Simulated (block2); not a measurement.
# DMRG/STO-3G run of GeO (SMILES [O]=[Ge])

Aim: the vertical ionisation energy of GeO at DMRG/STO-3G, from 2 runs. 

Program for the calculation: block2 0.5.4.

4 further runs of the same task are left out: 2 that didn't finish, 2 set aside as unsound or not needed. Runs told in other sessions of the task aren't counted.

**Experimental background.**

Germanium monoxide is a closed-shell diatomic with ten valence electrons, isovalent with CO and SiO, and it has a short, strong and polar multiple bond.

The equilibrium Ge–O distance in the X ¹Σ⁺ ground state, compiled from spectroscopy, is 1.625 Å [2]. Two other reference works give 1.651 Å [3] and 1.650 Å [4] for the gaseous molecule. These are old values, too long by about 0.03 Å, and the shorter distance is the one to set beside a computed equilibrium geometry.

The harmonic wavenumber ωₑ of the ground state is 986.49 cm⁻¹, also a compiled spectroscopic value [2]. The observed stretching fundamental of ⁷⁴Ge¹⁶O in an inert gas matrix is 973 cm⁻¹ [5]. The two are different quantities: anharmonicity lowers the fundamental by roughly 9 cm⁻¹, and the matrix can shift it further. A harmonic calculation therefore belongs beside ωₑ.

For the strength of the bond, reference works give 669 kJ/mol [6] and, in an older compilation, a dissociation energy of 6.89 eV [7]; on a common scale they differ by about 4 kJ/mol. Both are somewhat higher than the later accepted value of roughly 660 kJ/mol. The polarity of the bond appears in a total dipole moment of 3.282 D for the gaseous molecule [1].

The compiled standard entropy of the gas, 219.91 J/(mol K) [8], is an old value, lower than later tables by about 4 J/(mol K).

Sources

[1] a printed reference work, on electric dipole moments of small molecules
[2] a printed reference work, on spectroscopic constants of ground-state diatomic molecules
[3] a printed reference work, on bond energies and lengths of gaseous monoxides
[4] a printed reference work, on bond properties of heteronuclear diatomic molecules
[5] a printed reference work, on vibrational frequencies of diatomic molecules and radicals
[6] a printed reference work, on melting points, boiling points and bond dissociation energies
[7] a printed reference work, on electron affinities and diatomic molecule dissociation energies
[8] a printed reference work, on germanium electrode potentials and thermodynamic data

This is context; the session makes no direct comparison.

## (1) Starting point

GeO has 2 atoms, charge 0, and is taken as a singlet. SMILES: `[O]=[Ge]`. Geometry: relaxed at PBE0-D4/def2-TZVP.

Bond lengths: O1–Ge2 1.623 Å.

## (2) The energy at DMRG/STO-3G

The input, make_fcidump.py:

```python
from pyscf import ao2mo, cc, dft, gto, mcscf, mp, scf
from pyscf.tools import fcidump

geom = """
O
Ge 1 1.62257
"""
mol = gto.M(
    atom=geom,
    basis="sto-3g",
    spin=0,
    verbose=3,
)
print("basis functions               : %d" % (mol.nao))
mf = scf.RHF(mol)
mf.conv_tol = 1e-10
mf.max_cycle = 200
mf.kernel()
if not mf.converged:
    mf = mf.newton().run(mf.mo_coeff, mf.mo_occ)
print(f"SCF energy                    : {mf.e_tot:.10f}")
ref = mf
pt = mp.MP2(ref, frozen=10).run()
mycc = cc.CCSD(ref, frozen=10)
mycc.max_cycle = 150
mycc.kernel()
print("MP2 total energy              : %.10f" % (pt.e_tot))
if mycc.converged:
    print(f"CCSD total energy             : {mycc.e_tot:.10f}")
    print(f"E(CCSD(T))                    : {mycc.e_tot + mycc.ccsd_t():.10f}")
    print("T1                            : %.4f" % (mycc.get_t1_diagnostic()))
ks = dft.RKS(mol, xc="r2scan").set(conv_tol=1e-9, verbose=3).run()
if ks.converged:
    print("E(r2SCAN)                     : %.8f" % (ks.e_tot))
ks = dft.RKS(mol, xc="bhandhlyp").set(conv_tol=1e-9, verbose=3).run()
if ks.converged:
    print("E(BHLYP)                      : %.8f" % (ks.e_tot))
ks = dft.RKS(mol, xc="tpss").set(conv_tol=1e-9, verbose=3).run()
if ks.converged:
    print("E(TPSS)                       : %.8f" % (ks.e_tot))
ks = dft.RKS(mol, xc="m06l").set(conv_tol=1e-9, verbose=3).run()
if ks.converged:
    print(f"E(M06-L)                      : {ks.e_tot:.8f}")
ks = dft.RKS(mol, xc="pbe0").set(conv_tol=1e-9, verbose=3).run()
if ks.converged:
    print("E(PBE0)                       : %.8f" % (ks.e_tot))
occ_no, mo = mcscf.addons.make_natural_orbitals(cc.CCSD(mf, frozen=10).run())
mf.mo_coeff = mo
cas = mcscf.CASCI(mf, 13, 20)
h1, ecore = cas.get_h1eff()
fcidump.from_integrals("FCIDUMP", h1, cas.get_h2eff(), 13, 20, nuc=ecore, ms=0)
ci = mcscf.CASCI(mf, 13, (10, 10))
ci.fix_spin_(ss=0)
ci.fcisolver.conv_tol = 1e-10
ci.fcisolver.max_cycle = 200
ci.kernel()
print(f"exact diagonalisation         : {ci.e_tot:.10f}")
```

The input, input.conf:

```
sym c1
orbitals FCIDUMP
nelec 20
spin 0
irrep 1
occ 2 2 2 2 2 2 2 2 2 2 0 0 0
cbias 0.3
schedule
0 75 1E-07 1E-04
3 112 1E-07 1E-04
5 150 1E-07 1E-05
9 150 1E-08 0.0
end
maxiter 15
sweep_tol 1E-06
fiedler
mem 2g
num_thrds 1
prefix ./tmp
outputlevel 2
```

Launch:

```bash
$ python make_fcidump.py && block2main input.conf
```

Output:

```text
$ python make_fcidump.py
basis functions               : 23
converged SCF energy = -2125.54708951002
SCF energy                    : -2125.5470895100
E(RMP2) = -2125.70838818173  E_corr = -0.161298671705229
E(SCS-RMP2) = -2125.70181463303  E_corr = -0.154725123006663
E(CCSD) = -2125.687985837296  E_corr = -0.1408963272741653
MP2 total energy              : -2125.7083881817
CCSD total energy             : -2125.6879858373
CCSD(T) correction = -0.0197052158777218
E(CCSD(T))                    : -2125.7076910532
T1                            : 0.0313
converged SCF energy = -2127.26396257259
E(r2SCAN)                     : -2127.26396257
converged SCF energy = -2127.23405273219
E(BHLYP)                      : -2127.23405273
converged SCF energy = -2127.20823241763
E(TPSS)                       : -2127.20823242
converged SCF energy = -2127.26587877769
E(M06-L)                      : -2127.26587878
converged SCF energy = -2126.9244973846
E(PBE0)                       : -2126.92449738
E(CCSD) = -2125.687985837296  E_corr = -0.1408963272741653
CASCI E = -2125.70712241427  E(CI) = -133.832436054272  S^2 = 0.0000000
exact diagonalisation         : -2125.7071224143

$ block2main input.conf

[... 64 lines left out ...]
 --> Site =    0-   1 .. Mmps =    3 Ndav =  17 E =  -2123.6598454588 Error = 0.00e+00 FLOPS = 8.36e+07 Tdav = 0.00 T = 0.00
[... 25 lines left out ...]
 <-- Site =    6-   7 .. Mmps =   75 Ndav =   4 E =  -2125.7038060552 Error = 1.32e-08 FLOPS = 3.34e+09 Tdav = 0.04 T = 0.08
[... 25 lines left out ...]
 --> Site =   10-  11 .. Mmps =   45 Ndav =   1 E =  -2125.7071179972 Error = 4.24e-15 FLOPS = 1.16e+09 Tdav = 0.00 T = 0.01
[... 34 lines left out ...]
 --> Site =    3-   4 .. Mmps =  109 Ndav =   1 E =  -2125.7071217775 Error = 7.06e-15 FLOPS = 2.71e+09 Tdav = 0.01 T = 0.03
[... 25 lines left out ...]
 <-- Site =    3-   4 .. Mmps =  150 Ndav =   1 E =  -2125.7071223457 Error = 7.19e-11 FLOPS = 2.93e+09 Tdav = 0.01 T = 0.07
[... 34 lines left out ...]
 <-- Site =   10-  11 .. Mmps =   10 Ndav =   1 E =  -2125.7071223224 Error = 0.00e+00 FLOPS = 1.34e+09 Tdav = 0.00 T = 0.01
[... 25 lines left out ...]
 --> Site =    6-   7 .. Mmps =  150 Ndav =   1 E =  -2125.7071223469 Error = 1.39e-09 FLOPS = 3.84e+09 Tdav = 0.05 T = 0.19
[... 20 lines left out ...]
 <-- Site =    5-   6 .. Mmps =  150 Ndav =   2 E =  -2125.7071223890 Error = 6.21e-10 FLOPS = 4.07e+09 Tdav = 0.12 T = 0.21
 <-- Site =    4-   5 .. Mmps =  145 Ndav =   2 E =  -2125.7071223953 Error = 1.56e-14 FLOPS = 3.97e+09 Tdav = 0.06 T = 0.12
 <-- Site =    3-   4 .. Mmps =   89 Ndav =   1 E =  -2125.7071223953 Error = 7.47e-15 FLOPS = 3.00e+09 Tdav = 0.01 T = 0.06
 <-- Site =    2-   3 .. Mmps =   35 Ndav =   1 E =  -2125.7071223953 Error = 2.56e-15 FLOPS = 2.02e+09 Tdav = 0.00 T = 0.02
 <-- Site =    1-   2 .. Mmps =   10 Ndav =   1 E =  -2125.7071223953 Error = 1.34e-16 FLOPS = 5.01e+08 Tdav = 0.00 T = 0.01
 <-- Site =    0-   1 .. Mmps =    3 Ndav =   1 E =  -2125.7071223953 Error = 1.07e-17 FLOPS = 5.71e+07 Tdav = 0.00 T = 0.00
[... 8 lines left out ...]
Final canonical form =  CRRRRRRRRRRRR 0
DMRG Energy = -2125.707122395326678
```

It took 14 s on 1 thread of Arm Neoverse V2, shared host; peak memory 0.21 GiB.

## (3) The doublet cation: the energy at DMRG/STO-3G

The input, prepare.py:

```python
from pyscf import ao2mo, cc, dft, gto, mcscf, mp, scf
from pyscf.tools import fcidump

mol = gto.M(atom="""
O      0.00000000     0.00000000    -0.04353929
Ge     0.00000000     0.00000000     3.02267363
""", basis="sto-3g", unit="bohr", charge=1, spin=1, verbose=4)
print("basis functions = %d" % (mol.nao))
mf = scf.ROHF(mol)
mf.conv_tol = 1e-10
mf.max_cycle = 200
mf.kernel()
if not mf.converged:
    mf = mf.newton().run(mf.mo_coeff, mf.mo_occ)
print("reference energy = %.10f" % (mf.e_tot))
# single-reference ladder for comparison
ref = scf.UHF(mol).run(mf.make_rdm1(), conv_tol=1e-10)
pt = mp.MP2(ref, frozen=10).run()
mycc = cc.CCSD(ref, frozen=10)
mycc.max_cycle = 150
mycc.kernel()
print(f"MP2 total energy = {pt.e_tot:.10f}")
if mycc.converged:
    print(f"CCSD total energy = {mycc.e_tot:.10f}")
    print(f"E(CCSD(T)) = {mycc.e_tot + mycc.ccsd_t():.10f}")
# a few density functionals on the same geometry and basis
ks = dft.UKS(mol, xc="r2scan").set(conv_tol=1e-9, verbose=3).run(mf.make_rdm1())
if ks.converged:
    print("E(r2SCAN) = %.8f" % (ks.e_tot))
ks = dft.UKS(mol, xc="bhandhlyp").set(conv_tol=1e-9, verbose=3).run(mf.make_rdm1())
if ks.converged:
    print("E(BHLYP) = %.8f" % (ks.e_tot))
ks = dft.UKS(mol, xc="tpss").set(conv_tol=1e-9, verbose=3).run(mf.make_rdm1())
if ks.converged:
    print("E(TPSS) = %.8f" % (ks.e_tot))
ks = dft.UKS(mol, xc="m06l").set(conv_tol=1e-9, verbose=3).run(mf.make_rdm1())
if ks.converged:
    print(f"E(M06-L) = {ks.e_tot:.8f}")
ks = dft.UKS(mol, xc="pbe0").set(conv_tol=1e-9, verbose=3).run(mf.make_rdm1())
if ks.converged:
    print("E(PBE0) = %.8f" % (ks.e_tot))
# natural orbitals of MP2 give a compact matrix product state
occ_no, mo = mcscf.addons.make_natural_orbitals(mp.MP2(mf.to_uhf(), frozen=10).run())
mf.mo_coeff = mo
# FCIDUMP for the DMRG program
cas = mcscf.CASCI(mf, 13, 19)
h1, ecore = cas.get_h1eff()
fcidump.from_integrals("FCIDUMP", h1, cas.get_h2eff(), 13, 19, nuc=ecore, ms=1)
# exact diagonalisation in the same space
ci = mcscf.CASCI(mf, 13, (10, 9))
ci.fix_spin_(ss=0.75)
ci.fcisolver.conv_tol = 1e-10
ci.fcisolver.max_cycle = 200
ci.kernel()
print("exact diagonalisation = %.10f" % (ci.e_tot))
```

The input, dmrg.conf:

```
sym c1
orbitals FCIDUMP
nelec 19
spin 1
irrep 1
schedule
0 50 1E-07 1E-04
4 75 1E-07 1E-04
7 100 1E-07 1E-05
10 100 1E-08 0.0
end
maxiter 16
sweep_tol 1E-06
fiedler
mem 1g
num_thrds 1
prefix ./tmp
outputlevel 2
onepdm
```

Launch:

```bash
$ python prepare.py && block2main dmrg.conf
```

Output:

```text
$ python prepare.py

[INPUT] verbose = 4
[INPUT] num. atoms = 2
[INPUT] num. electrons = 39
[INPUT] charge = 1
[INPUT] spin (= nelec alpha-beta = 2S) = 1
[INPUT] symmetry False subgroup None
[INPUT] Mole.unit = bohr
[INPUT] Symbol           X                Y                Z      unit          X                Y                Z       unit  Magmom
[INPUT]  1 O      0.000000000000   0.000000000000  -0.023040000048 AA    0.000000000000   0.000000000000  -0.043539290000 Bohr   0.0
[INPUT]  2 Ge     0.000000000000   0.000000000000   1.599530001045 AA    0.000000000000   0.000000000000   3.022673630000 Bohr   0.0

nuclear repulsion = 83.4906142134448
number of shells = 11
number of NR pGTOs = 69
number of NR cGTOs = 23
basis = sto-3g
ecp = {}
CPU time:         0.43
basis functions = 23

******** <class 'pyscf.scf.rohf.ROHF'> ********
method = ROHF
initial guess = minao
damping factor = 0
level_shift factor = 0
DIIS = <class 'pyscf.scf.diis.CDIIS'>
diis_start_cycle = 1
diis_space = 8
diis_damp = 0
SCF conv_tol = 1e-10
SCF conv_tol_grad = None
SCF max_cycles = 200
direct_scf = True
direct_scf_tol = 1e-13
chkfile to save SCF result = tmpslzni738
max_memory 1800 MB (current use 107 MB)
num. doubly occ = 19  num. singly occ = 1
Set gradient conv threshold to 1e-05
[... 236 lines left out ...]
CASCI converged
[... 96 lines left out ...]
 <-- Site =    4-   5 .. Mmps =   50 Ndav =  13 E =  -2125.4336883191 Error = 1.00e-05 FLOPS = 2.71e+09 Tdav = 0.13 T = 0.15
[... 38 lines left out ...]
 <-- Site =    7-   8 .. Mmps =   50 Ndav =   2 E =  -2125.4515030585 Error = 4.63e-10 FLOPS = 1.96e+09 Tdav = 0.00 T = 0.02
[... 38 lines left out ...]
 <-- Site =   10-  11 .. Mmps =    9 Ndav =   1 E =  -2125.4515737533 Error = 0.00e+00 FLOPS = 1.07e+09 Tdav = 0.00 T = 0.01
[... 29 lines left out ...]
 --> Site =   10-  11 .. Mmps =   56 Ndav =   1 E =  -2125.4515742839 Error = 3.12e-15 FLOPS = 9.49e+08 Tdav = 0.00 T = 0.01
[... 38 lines left out ...]
 --> Site =    7-   8 .. Mmps =  100 Ndav =   1 E =  -2125.4515868198 Error = 1.50e-08 FLOPS = 2.90e+09 Tdav = 0.01 T = 0.06
[... 38 lines left out ...]
 --> Site =    4-   5 .. Mmps =  100 Ndav =   4 E =  -2125.4515919141 Error = 9.74e-07 FLOPS = 4.14e+09 Tdav = 0.22 T = 0.26
[... 57 lines left out ...]
 <-- Site =    5-   6 .. Nterms =           15 Error =  0.000000060255/ 0.000000000000 FLOPS = 3.76e+09 Tmult = 0.00 T = 0.01
 <-- Site =    4-   5 .. Nterms =           17 Error =  0.000001034797/ 0.000000000000 FLOPS = 3.85e+09 Tmult = 0.00 T = 0.01
 <-- Site =    3-   4 .. Nterms =           19 Error =  0.000000000418/ 0.000000000000 FLOPS = 2.67e+09 Tmult = 0.00 T = 0.01
 <-- Site =    2-   3 .. Nterms =           21 Error =  0.000000000000/ 0.000000000000 FLOPS = 1.46e+09 Tmult = 0.00 T = 0.01
 <-- Site =    1-   2 .. Nterms =           23 Error =  0.000000000000/ 0.000000000000 FLOPS = 1.18e+09 Tmult = 0.00 T = 0.01
 <-- Site =    0-   1 .. Nterms =           25 Error =  0.000000000000/ 0.000000000000 FLOPS = 9.02e+08 Tmult = 0.00 T = 0.01
[... 7 lines left out ...]
NPDM Sorting | Nsites =    13 | Nmaxops =  2 | DotSite = 2 | SymbolFree = T | Compressed = T | LowMem = F | Mem = 1.32 KB
 Site =     0 ..  T = 0.000
 Site =     1 ..  T = 0.000
 Site =     2 ..  T = 0.000
 Site =     3 ..  T = 0.000
 Site =     4 ..  T = 0.000
 Site =     5 ..  T = 0.000
 Site =     6 ..  T = 0.000
 Site =     7 ..  T = 0.000
 Site =     8 ..  T = 0.000
 Site =     9 ..  T = 0.000
 Site =    10 ..  T = 0.000
 Site =    11 ..  T = 0.000
Ttotal =      0.001

DMRG OCC =   2.000 2.000 2.000 2.000 1.993 1.989 1.723 1.871 1.871 1.235 0.141 0.141 0.037
```

Wall time 24 s (1 thread of Arm Neoverse V2, shared host); peak memory 0.2 GiB.

## (4) Outcome

Level: DMRG/STO-3G, 10 core orbitals frozen.

| quantity | value |
| --- | --- |
| run 1, DMRG/STO-3G: total energy | -2125.70712 Eh |
| run 1, DMRG/STO-3G: T1 diagnostic of the CCSD step | 0.031 |
| doublet cation: total energy | -2125.45159 Eh |
| vertical ionisation energy (to the doublet cation) | 6.953 eV |

What this shows: The vertical ionisation energy comes to 6.95 eV (671 kJ/mol). In a minimal basis such a difference can be off by several eV, whatever the method. The T1 diagnostic (run 1, DMRG/STO-3G) of 0.031 is above the customary mark for such species, so a single reference may not serve.
